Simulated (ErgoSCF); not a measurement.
**UBLYP/Turbomole-DZP run of ClF (SMILES FCl)**

What is the energy change on altering one bond length of ClF at UBLYP/Turbomole-DZP? 

The calculation is run with ErgoSCF 3.8.

3 further runs of the same task are left out: 1 that didn't finish, 2 set aside as unsound or not needed.

**Experimental background.**

These values for the free ClF molecule come from reference works and suit a general check of a calculation better than a fine test.

The equilibrium Cl–F distance is given as $1.63$ Å [4], and a second compilation has $1.6281$ Å [5]. The two agree on rounding, and the equilibrium distance can be set directly beside a computed energy minimum.

For the bond dissociation energy, the compiled values are $61.0$ kcal/mol at 298 K [1], $60.5$ kcal/mol [2] and $60.3$ kcal/mol [3], a span of $0.7$ kcal/mol. A static bond energy computed without spin-orbit coupling lies above the 0 K dissociation energy by roughly 2 kcal/mol, about half of it zero-point energy and half the spin-orbit lowering of the free atoms, while the 298 K enthalpy is itself roughly 1 kcal/mol above the 0 K value.

The formation enthalpies agree less well. At 298 K one compilation gives $-13.5$ kcal/mol [10] and another $-50.3$ kJ/mol [11], or about $-12$ kcal/mol; an old value for 0 K is $-12.12 \pm 0.6$ kcal/mol [9]. The quantity hardly changes between these temperatures, so all three can be compared. Taken with the well-known enthalpies of the free atoms, the 298 K bond energy implies about $-13$ kcal/mol, which favours the more negative figure; the other two are doubtful.

The dipole moment is $0.88$ D [4] or $0.89$ D [6], which tests the magnitude of a computed dipole to about a hundredth of a debye.

The quadrupole coupling constant $eqQ$ of $^{35}$Cl is $-146.0$ MHz [8], and the same magnitude appears unsigned in another compilation [7]. A computed field gradient at chlorine must first be converted with a nuclear quadrupole moment, whose adopted value affects the comparison.

Sources

[1] a printed reference work, on bond dissociation energies of gaseous molecules
[2] a printed reference work, on bond properties of heteronuclear diatomic molecules
[3] a printed reference work, on bond lengths and energies of heteronuclear diatomics
[4] a printed reference work, on bond lengths and dipole moments of small molecules
[5] a printed reference work, on bond force constants and lengths of diatomic molecules
[6] a printed reference work, on preparation and properties of halogen fluorides
[7] a printed reference work, on nuclear quadrupole coupling in diatomic halides
[8] a printed reference work, on nuclear quadrupole coupling constants in molecules
[9] a printed reference work, on enthalpies of formation of small gas molecules
[10] a printed reference work, on thermodynamic properties of gaseous interhalogen compounds
[11] a printed reference work, on standard thermodynamic properties of inorganic substances

The runs below aren't set against these values.

### Step 1. The structure to begin with

ClF has 2 atoms, charge 0, and is taken as a singlet. SMILES: `FCl`. The coordinates come from a GFN2-xTB relaxation.

Bond lengths: F1–Cl2 1.682 Å.

### Step 2. The energy at UBLYP/Turbomole-DZP

ergo.in reads:

```
set_nthreads(1)
molecule_inline Angstrom
F  0.000000 0.000000 0.000000
Cl 0.000000 0.000000 1.682250
EOF
basis = "Turbomole-DZP"
scf.max_number_of_iterations = 80
tmpdir = "."
scf.use_diagonalization = 1
scf.force_unrestricted = 1
scf.output_mulliken_pop = 1
scf.starting_guess_disturbance = 0.05
spin_polarization = 0
run "BLYP"
```

The run is started by

```sh
$ ergo < ergo.in
```

Output:

```text
[...]
INDF Weighted mixed functional:
[...]
INSC Energy   1 =       -366.72303373199
[...]
INDE E_LUMO =         -0.15588974856
[...]
INSC Energy  31 =       -559.90583926398  ( diff     -0.000000000000114 )
[...]
RESC CONVERGED after  31 iterations.
RESC FINAL ENERGY:       -559.90583926398
RESC FINAL <S2> =          0.00000000000
[...]
INSC SCF: dipole_moment_x [atomic units] =       0.00000000
INSC SCF: dipole_moment_y [atomic units] =       0.00000000
INSC SCF: dipole_moment_z [atomic units] =       0.43377849
[...]
```

It took 2.9 s on 1 thread of Arm Neoverse V2, shared host; peak memory 0.26 GiB.

### Step 3. The distorted shape at the same level

input.ego reads:

```
set_nthreads(1)
molecule_inline Angstrom
F  -0.058340 0.131241 -0.056418
Cl 0.201143 -0.137555 1.737540
EOF
scf.use_diagonalization = 1
scf.starting_guess_disturbance = 0.05
scf.max_number_of_iterations = 80
scf.force_unrestricted = 1
scf.output_mulliken_pop = 1
tmpdir = "."
basis = "Turbomole-DZP"
run "BLYP"
```

The run is started by

```sh
$ ergo input.ego
```

Output:

```text
[...]
INDF Weighted mixed functional:
[...]
INSC Energy   1 =       -366.51324657844
[...]
INDE E_LUMO =         -0.20563012089
[...]
INSC Energy  41 =       -559.90125898341  ( diff     -0.000000000004434 )
[...]
RESC CONVERGED after  41 iterations.
RESC FINAL ENERGY:       -559.90125898341
RESC FINAL <S2> =          0.00000000000
[...]
INSC SCF: dipole_moment_x [atomic units] =       0.07168826
INSC SCF: dipole_moment_y [atomic units] =      -0.07426120
INSC SCF: dipole_moment_z [atomic units] =       0.49562233
[...]
```

It took 4.2 s on 1 thread of Arm Neoverse V2, shared host; peak memory 0.26 GiB.

### Step 4. Outcome

At UBLYP/Turbomole-DZP:

| quantity | value |
| --- | --- |
| first shape: total energy | -559.90584 Eh |
| first shape: dipole moment | 1.10 D |
| distorted shape: total energy | -559.90126 Eh |
| distorted shape: dipole moment | 1.29 D |
| energy change with the F1–Cl2 bond stretched from 1.682 to 1.832 Å | 0.125 eV |

**Reading.** With the F1–Cl2 bond stretched from 1.682 to 1.832 Å the energy rises by 0.12 eV (12.0 kJ/mol). The first shape isn't relaxed at this level, so the change isn't measured from a minimum.
